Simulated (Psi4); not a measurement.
**BrF (bromine fluoride): CCSD(T)/aug-cc-pVDZ (sweep point 4)**

Aim: the energy change on altering one bond length of BrF (bromine fluoride) at CCSD(T)/aug-cc-pVDZ (sweep point 4), from 2 runs. The job is set up through a Python script.

The calculation is run with Psi4 1.11.

**What is known from experiment.**

All values here are compiled ones for gaseous BrF, better suited to checking a calculation broadly than to fine tests.

The bond length is given as 1.76 Å, mainly from molecular spectroscopy [4], and as 1.7556 Å [5]. The second is an older value, slightly below the usual equilibrium length of 1.76 Å, so its last two digits should carry little weight.

The bond dissociation energy is 59.4 kcal/mol at 298 K [9]. The same figure recurs elsewhere [10][11] and counts once; it is old, and some later compilations give more. A static calculation without spin-orbit coupling should come out roughly 4 kcal/mol higher, mostly because of the splitting in atomic bromine. Zero-point energy, about 1 kcal/mol, is nearly cancelled by the thermal correction to 298 K.

The formation enthalpy is −58.6 kJ/mol at 298.15 K [1], −12.1 ± 0.4 kcal/mol (about −51 kJ/mol) at 0 K [3], and −93.8 kJ/mol in another compilation [2]. The first two agree once the heat content of the elements, chiefly condensed bromine, is allowed for. Combined with the enthalpies of the gaseous atoms, −58.6 kJ/mol also reproduces the dissociation energy above, whereas −93.8 kJ/mol would require a bond stronger by some 35 kJ/mol and is doubtful.

The dipole moment is listed as 1.42 D [6] and 1.29 D [7]. The lower figure is an old microwave value, and later measurements support the higher.

The ⁷⁹Br quadrupole coupling is 1089.0 MHz in magnitude [8], an old value that tests the size of the computed field gradient but not its sign.

Sources

[1] a printed reference work, on standard electrode potentials and thermochemical data tables
[2] a printed reference work, on standard thermodynamic properties of inorganic substances
[3] a printed reference work, on enthalpies of formation of small gas molecules
[4] a printed reference work, on bond energies and bond lengths of simple molecules
[5] a printed reference work, on bond force constants and lengths of diatomic molecules
[6] a printed reference work, on molecular shape, bond polarity and dipole moments
[7] a printed reference work, on preparation and properties of halogen fluorides
[8] a printed reference work, on nuclear quadrupole coupling in diatomic halides
[9] a printed reference work, on bond dissociation energies of gaseous molecules
[10] a printed reference work, on lone pairs, electronegativity and diatomic bond energies
[11] a printed reference work, on thermodynamic properties of gaseous interhalogen compounds

The runs below aren't set against these values.

## Step 1: The structure to begin with

BrF has 2 atoms, charge 0, and is taken as a singlet. As SMILES, `FBr`. The shape is that of a GFN2-xTB optimisation.

Bond lengths: F1–Br2 1.800 Å.

## Step 2: A single-point energy at CCSD(T)/aug-cc-pVDZ (sweep point 4)

run.py

```python
import psi4

psi4.set_memory('1600 MB')
psi4.set_num_threads(1)
psi4.core.set_output_file('psi4.out', False)

geom = psi4.geometry("""
0 1
F      0.00000000     0.00000000     0.00000000
Br     0.00000000     0.00000000     3.40139364
units au
symmetry c1
""")

psi4.set_options({
    'basis': 'aug-cc-pVDZ',
    'puream': True,
    'scf_type': 'pk',
    'num_frozen_docc': 10,
})

e_tot, wfn = psi4.energy("ccsd(t)", return_wfn=True)
print(f'total energy {e_tot:.8f} hartree = {e_tot * 27.211386:.5f} eV')
```

Command:

```sh
$ python run.py
```

psi4.out, shortened:

```text
[...]
  Running in c1 symmetry.
[...]
  Nuclear repulsion =   92.609098898650259
[...]
  Multiplicity = 1
[...]
  Nalpha       = 22
  Nbeta        = 22
[...]
    Number of basis functions: 59
[...]
   @RHF iter   1: -2671.70516240590678   -2.01513e+00   7.86227e-03 DIIS/ADIIS
[...]
   @RHF iter  10: -2671.76463406720677   -4.32010e-11   8.09284e-09 DIIS
[...]
    Orbital Energies [Eh]
    ---------------------
    Doubly Occupied:
       1A   -490.164211     2A    -65.297299     3A    -58.655328
       4A    -58.652209     5A    -58.652209     6A    -26.346401
       7A     -9.945371     8A     -7.561996     9A     -7.546353
      10A     -7.546353    11A     -3.301500    12A     -3.293998
      13A     -3.293998    14A     -3.274485    15A     -3.274485
      16A     -1.599513    17A     -1.037763    18A     -0.689030
      19A     -0.689030    20A     -0.657885    21A     -0.459438
      22A     -0.459438
[...]
  @RHF Final Energy: -2671.76463406720677
   => Energetics <=
    Nuclear Repulsion Energy =             92.6090988986502595
    One-Electron Energy =               -3903.9508804064462311
    Two-Electron Energy =                1139.5771474405892150
    Total Energy =                      -2671.7646340672067709
[...]
 Multipole Moments:
 ------------------------------------------------------------------------------------
     Multipole            Electronic (a.u.)      Nuclear  (a.u.)        Total (a.u.)
 ------------------------------------------------------------------------------------
 L = 1.  Multiply by 2.5417464519 to convert [e a0] to [Debye]
 Dipole X            :          0.0000000            0.0000000            0.0000000
 Dipole Y            :          0.0000000            0.0000000            0.0000000
 Dipole Z            :          2.2941878           -1.5743408            0.7198471
 Magnitude           :                                                    0.7198471
[...]
      * MP2 total energy                      = -2672.118605695282895
[...]
      * CCSD total energy                     = -2672.129836453273583
[...]
      * CCSD(T) total energy                  = -2672.140390267698876
```

The script printed:

```text
total energy -2672.14039027 hartree = -72712.64361 eV
```

It took 18 s on 1 thread of Intel Xeon Platinum 8375C at 2.90GHz (Ice Lake), shared host; peak memory 0.41 GiB.

## Step 3: The distorted shape at the same level

calc.py

```python
import psi4

psi4.set_memory(1600000000)
psi4.set_num_threads(1)
psi4.core.set_output_file('run.log', False)

mol = psi4.geometry("""
0 1
F      0.00000000     0.00000000    -0.68022582
Br     0.00000000     0.00000000     3.40139364
units au
symmetry c1
""")

psi4.set_options(dict(basis='aug-cc-pVDZ', puream=True, scf_type='pk', num_frozen_docc=10))

e, wfn = psi4.energy('ccsd(t)', molecule=mol, return_wfn=True)
print(f'ccsd(t) energy: {e:.10f} Eh')
```

Command:

```sh
$ python calc.py
```

run.log, shortened:

```text
[...]
  Running in c1 symmetry.
[...]
  Nuclear repulsion =   77.175249453558820
[...]
  Multiplicity = 1
[...]
  Nalpha       = 22
  Nbeta        = 22
[...]
    Number of basis functions: 59
[...]
   @RHF iter   1: -2671.65167666608704   -2.29205e+00   7.76906e-03 ADIIS/DIIS
[...]
   @RHF iter  11: -2671.71007236752712    9.09495e-13   2.53537e-09 DIIS
[...]
    Orbital Energies [Eh]
    ---------------------
    Doubly Occupied:
       1A   -490.192232     2A    -65.324423     3A    -58.682656
       4A    -58.679254     5A    -58.679254     6A    -26.327432
       7A     -9.970253     8A     -7.587025     9A     -7.570641
      10A     -7.570641    11A     -3.326082    12A     -3.319000
      13A     -3.319000    14A     -3.298399    15A     -3.298399
      16A     -1.527382    17A     -1.048528    18A     -0.637570
      19A     -0.637570    20A     -0.573441    21A     -0.488231
      22A     -0.488231
[...]
  @RHF Final Energy: -2671.71007236752712
   => Energetics <=
    Nuclear Repulsion Energy =             77.1752494535588198
    One-Electron Energy =               -3872.6793513825441551
    Two-Electron Energy =                1123.7940295614580464
    Total Energy =                      -2671.7100723675271183
[...]
 Multipole Moments:
 ------------------------------------------------------------------------------------
     Multipole            Electronic (a.u.)      Nuclear  (a.u.)        Total (a.u.)
 ------------------------------------------------------------------------------------
 L = 1.  Multiply by 2.5417464519 to convert [e a0] to [Debye]
 Dipole X            :         -0.0000000            0.0000000           -0.0000000
 Dipole Y            :          0.0000000            0.0000000            0.0000000
 Dipole Z            :          3.1221303           -1.8891844            1.2329459
 Magnitude           :                                                    1.2329459
[...]
      * MP2 total energy                      = -2672.083532615200966
[...]
      * CCSD total energy                     = -2672.094089746102327
[...]
      * CCSD(T) total energy                  = -2672.109385769661003
```

Standard output:

```text
ccsd(t) energy: -2672.1093857697 Eh
```

Run time: 17 s. Hardware: 1 thread of Intel Xeon Platinum 8375C at 2.90GHz (Ice Lake), shared host; peak memory 0.41 GiB.

## Step 4: Outcome

At CCSD(T)/aug-cc-pVDZ (sweep point 4), 10 core orbitals frozen:

```
                                                          quantity           value
                                         first shape: total energy  -2672.14039 Eh
                  first shape: HOMO energy (Hartree–Fock orbitals)       -12.50 eV
                  first shape: LUMO energy (Hartree–Fock orbitals)         0.06 eV
                first shape: HOMO–LUMO gap (Hartree–Fock orbitals)        12.56 eV
         first shape: correlation energy (10 core orbitals frozen)      -375.8 mEh
                                       first shape: (T) correction      -10.55 mEh
                                        first shape: T1 diagnostic           0.011
                                     distorted shape: total energy  -2672.10939 Eh
              distorted shape: HOMO energy (Hartree–Fock orbitals)       -13.29 eV
              distorted shape: LUMO energy (Hartree–Fock orbitals)        -2.34 eV
            distorted shape: HOMO–LUMO gap (Hartree–Fock orbitals)        10.95 eV
     distorted shape: correlation energy (10 core orbitals frozen)      -399.3 mEh
                                   distorted shape: (T) correction      -15.30 mEh
                                    distorted shape: T1 diagnostic           0.018
energy change with the F1–Br2 bond stretched from 1.800 to 2.160 Å        0.844 eV
```

With the F1–Br2 bond stretched from 1.800 to 2.160 Å the energy rises by 0.84 eV (19.5 kcal/mol). The first shape isn't relaxed at this level, so the change isn't measured from a minimum. The triples (first shape) make up 2.8 % of the correlation energy. The triples (distorted shape) make up 3.8 % of the correlation energy.
